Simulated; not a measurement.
# HS (SMILES [SH]): UBLYP/3-21G

Aim: the energy change on altering one bond length of HS at UBLYP/3-21G, from 2 runs. 

The results are computed with an electronic-structure code.

55 further runs of the same task are left out: 2 that didn't finish, 53 set aside as unsound or not needed.

**What is known from experiment.**

HS is a diatomic radical with a single S–H σ bond and an unpaired electron in a π orbital that is essentially a sulfur 3p lone-pair orbital. All values here are taken from reference works.

The ground-state bond length is 1.341 Å [9], in line with the usual equilibrium distance. The harmonic frequency of the same state is 2697.0 cm⁻¹ [9]; this is an older value, and later measurements run from about the same figure to some 15 cm⁻¹ above it. The bond dissociation energy D₀ is given as 3.53 eV [8], which is low against the usual value of about 3.6 eV. As a D₀, it is smaller than the well depth of a calculated potential curve by the zero-point energy, about 0.17 eV.

The bond is only weakly polar, with a dipole moment of 0.758 D [7].

Removing an electron from the π shell takes 10.4219 ± 0.0004 eV [4]. Adding one fills that shell and gives closed-shell HS⁻; the electron affinity is listed as 2.319 ± 0.01 eV [5] and as 2.314 eV [6], a difference that lies within the uncertainty of the first.

For the gas-phase enthalpy of formation, the values are 143.0 ± 0.8 kJ/mol at 298 K [3], 138.5 ± 8 kJ/mol at 298 K [2] and 145 ± 20 kJ/mol [1]. They span 6.5 kJ/mol and agree within their uncertainties, the first being much the most tightly bounded.

Sources

[1] a printed reference work, on thermochemical and electrochemical data tables
[2] a printed reference work, on heats of formation of free radicals
[3] a printed reference work, on enthalpies of formation of free radicals
[4] a printed reference work, on ionisation energies of gas-phase atoms and small molecules
[5] a printed reference work, on electron affinities from negative-ion charge transfer reactions
[6] a printed reference work, on electron affinities and ionization of atoms and molecules
[7] a printed reference work, on electric dipole moments of small molecules
[8] a printed reference work, on spectroscopic constants of diatomic molecules
[9] a printed reference work, on ab initio calculations of small molecule properties

This is context; the session makes no direct comparison.

### 1 The system as given

The species is HS (2 atoms), meant as a doublet with charge 0. SMILES: `[SH]`. Geometry: relaxed at PBE0-D4/def2-TZVP.

Bond lengths: S1–H2 1.346 Å.

### 2 A single-point energy at UBLYP/3-21G

Input file job.yaml:

```yaml
basis:
  gaussian: {orbitals: 3-21G.json}
crystal:
  periodic: [false, false, false]
  atoms:
    - symbol: S
      position_ang: [0.574560, -0.187810, 0.295460]
    - symbol: H
      position_ang: [-0.574560, 0.187810, -0.295460]
magnetization: {spin_polarized: true, initial_magnetization: 1}
hamiltonian: {xc: {name: BLYP}}
accuracy: high
```

The basis set 3-21G is read from a file made from the Basis Set Exchange's data (not shown).

Started as:

```sh
dft run job.yaml --threads 1 --pin off --max-ram 3480MiB --events-out events.jsonl --progress --plain --runs-dir runs
```

What it wrote:

```text
Warning: RAYON_NUM_THREADS=1 ignored (pool sized by the plan → 1); use --threads N
Functional definition: BLYP
  name "BLYP"
  parameter beta = 0.0042
  parameter a = 0.04918
  parameter b = 0.132
  parameter c = 0.2533
  parameter d = 0.349
  exchange = b88_x(beta = beta)
  correlation = lyp_c(a = a, b = b, c = c, d = d)
269 factors; integrals over basis functions are off by at most 3.6e-9 eV
mean field evaluation 1: about -10795.9938 eV, gradient 5.9e0 eV
mean field evaluation 2: about -10795.9638 eV, gradient 6.6e0 eV
mean field evaluation 4: about -10796.2380 eV, gradient 8.9e-2 eV
mean field evaluation 8: about -10796.2310 eV, gradient 2.1e-4 eV
mean field evaluation 16: about -10796.2192 eV, gradient 9.8e-1 eV
mean field -10796.23103209 eV, -396.7541724810 hartree, gradient 1.3e-8 eV, S^2 0.750639; 1 other end points of the search recorded, 0 dependent functions left out
reference -10796.23106305 eV, -396.7541736189 hartree; 9, 8 occupied and 6, 7 virtual orbitals, 269 factors
Total energy: -10796.23106305 eV, -396.7541736189 hartree
```

It took 0.83 s on 1 thread of Arm Neoverse V1, shared host.

### 3 The distorted shape

Input file input.yaml:

```yaml
crystal:
  periodic: [false, false, false]
  atoms:
    - {symbol: S, position_ang: [0.861880, -0.281728, 0.443211]}
    - {symbol: H, position_ang: [-0.574560, 0.187810, -0.295460]}
basis:
  gaussian:
    orbitals: 3-21G.json
magnetization:
  spin_polarized: true
  initial_magnetization: 1
hamiltonian:
  xc: {name: BLYP}
accuracy: high
```

The basis set 3-21G is read from a file made from the Basis Set Exchange's data (not shown).

Started as:

```sh
dft run input.yaml --threads 1 --pin off --max-ram 3480MiB --events-out events.jsonl --progress --plain --runs-dir runs
```

What it wrote:

```text
Warning: RAYON_NUM_THREADS=1 ignored (pool sized by the plan → 1); use --threads N
Functional definition: BLYP
  name "BLYP"
  parameter beta = 0.0042
  parameter a = 0.04918
  parameter b = 0.132
  parameter c = 0.2533
  parameter d = 0.349
  exchange = b88_x(beta = beta)
  correlation = lyp_c(a = a, b = b, c = c, d = d)
268 factors; integrals over basis functions are off by at most 4.1e-9 eV
mean field evaluation 1: about -10795.4591 eV, gradient 6.1e0 eV
mean field evaluation 2: about -10794.9010 eV, gradient 1.0e1 eV
mean field evaluation 4: about -10795.7526 eV, gradient 1.7e-1 eV
mean field evaluation 8: about -10795.7490 eV, gradient 8.9e-4 eV
mean field evaluation 16: about -10795.7371 eV, gradient 9.9e-1 eV
mean field -10795.74902062 eV, -396.7364588862 hartree, gradient 3.6e-8 eV, S^2 0.752394; 1 other end points of the search recorded, 0 dependent functions left out
reference -10795.74905191 eV, -396.7364600362 hartree; 9, 8 occupied and 6, 7 virtual orbitals, 268 factors
Total energy: -10795.74905191 eV, -396.7364600362 hartree
```

Run time: 0.8 s. Hardware: 1 thread of Arm Neoverse V1, shared host.

### 4 Summary of results

At UBLYP/3-21G:

| quantity | value |
| --- | --- |
| first shape: total energy | -396.75417 Eh |
| first shape: ⟨S²⟩ | 0.751 |
| distorted shape: total energy | -396.73646 Eh |
| distorted shape: ⟨S²⟩ | 0.752 |
| energy change with the S1–H2 bond stretched from 1.346 to 1.682 Å | 0.482 eV |

What this shows: With the S1–H2 bond stretched from 1.346 to 1.682 Å the energy rises by 0.48 eV (46.5 kJ/mol). The first shape isn't relaxed at this level, so the change isn't measured from a minimum.
